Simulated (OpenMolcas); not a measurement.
# ROHF/cc-pVTZ run of triplet OF2

We compute the energy of triplet OF2. 

Program for the calculation: OpenMolcas 26.06.

### 1 The structure to begin with

OF2: 3 atoms, total charge 0, spin state triplet. SMILES of the parent species: `FOF`. Geometry: relaxed at PBE0-D4/def2-TZVP. That shape belongs to the parent species and isn't relaxed for this state.

Bond lengths: F1–O2 1.381 Å, O2–F3 1.381 Å. Angles: F1–O2–F3 103.9°.

### 2 A single-point energy at ROHF/cc-pVTZ

The input, step1.input:

```
>>> EXPORT MOLCAS_PRINT=2

&gateway
  baslib
  $CurrDir
  basisset
  F.cc-pVTZ....
  F1 0.953290 -0.339960 0.488270 angstrom
  F3 -0.953810 -0.223960 -0.550310 angstrom
  End of Basis
  basisset
  O.cc-pVTZ....
  O2 0.000520 0.563910 0.062040 angstrom
  End of Basis

&seward

&scf
  uhf
  spin
  3
  prorbitals
  0

&rasscf
  fileorb
  $Project.UnaOrb
  spin
  3
  nactel
  2 0 0
  inactive
  12
  ras2
  2
  outorbitals
  Canonical
  orblisting
  Few
```

The basis set cc-pVTZ is read from a file made from the Basis Set Exchange's data (not shown).

Launch:

```sh
$ export MOLCAS_MEM=1860
$ pymolcas step1.input > step1.log
```

**Question.** What will come out? Wanted: total energy; dipole moment.

Computed results:

Level: ROHF/cc-pVTZ.

| quantity | value |
| --- | --- |
| total energy | -273.42566 Eh |
| dipole moment | 1.47 D |

**Reading.** Mulliken charges run from -0.26 on F3 to +0.36 on O2.

**Sources of the measured values.**

Oxygen difluoride, F₂O: measured properties of the free molecule

Oxygen difluoride is a bent molecule of C₂ᵥ symmetry, in which two equal single bonds join the fluorine atoms to a central oxygen that keeps two lone pairs. All values here are for the gas and come from reference works.

Microwave spectroscopy gives an equilibrium O–F distance of 1.4053 Å and an equilibrium F–O–F angle of 103.07° [6]. Another compilation lists 1.42 Å [5], an older value that is too long by about 0.015 Å. The angle hardly changes between compilations: 103.1° for the effective r₀ structure [4] and 103.2° [5].

Because the two fluorine atoms lie close to the axis of least inertia, the molecule is a near-prolate asymmetric top. Its rotational constants in the ground vibrational level are A₀ = 1.961 cm⁻¹, B₀ = 0.363 cm⁻¹ and C₀ = 0.306 cm⁻¹ [4].

Although the bonds are polar, the total dipole moment is small, listed as 0.297 D [7] and 0.30 D [8]. A further entry of 0.2 D [5] is old and coarse, and is too low.

The bonds are weak, and the molecule lies slightly above its elements in enthalpy. The formation enthalpy of the ideal gas at 0 K is 6.40 ± 0.38 kcal/mol [3]. The standard enthalpy of formation is given as 24.7 kJ/mol [1], or about 5.9 kcal/mol; an older compiled value at 298.15 K is 5.5 kcal/mol [2], which is somewhat low. The step from 6.40 to 5.9 kcal/mol is about what the heat contents of the molecule and its elements require between 0 K and room temperature. Zero-point energy matters here: it raises the 0 K formation enthalpy by roughly 0.7 kcal/mol over the static reaction energy, which is more than the quoted uncertainty.

Sources

[1] a printed reference work, on thermochemical data of elements and inorganic compounds
[2] a printed reference work, on heats and free energies of formation, inorganic compounds
[3] a printed reference work, on enthalpies of formation of small gas molecules
[4] a printed reference work, on rotational constants and geometry of small molecules
[5] a printed reference work, on dipole moments and bond data of small molecules
[6] a printed reference work, on gas-phase molecular structures of inorganic molecules
[7] a printed reference work, on dielectric and surface properties of inorganic substances
[8] a printed reference work, on bond lengths and dipole moments of small molecules

A run of the OpenMolcas calculation behind this (3 atoms in its input) needed 20 s of wall time on one thread of Arm Neoverse V2. The host was shared with other jobs, which can slow a run.
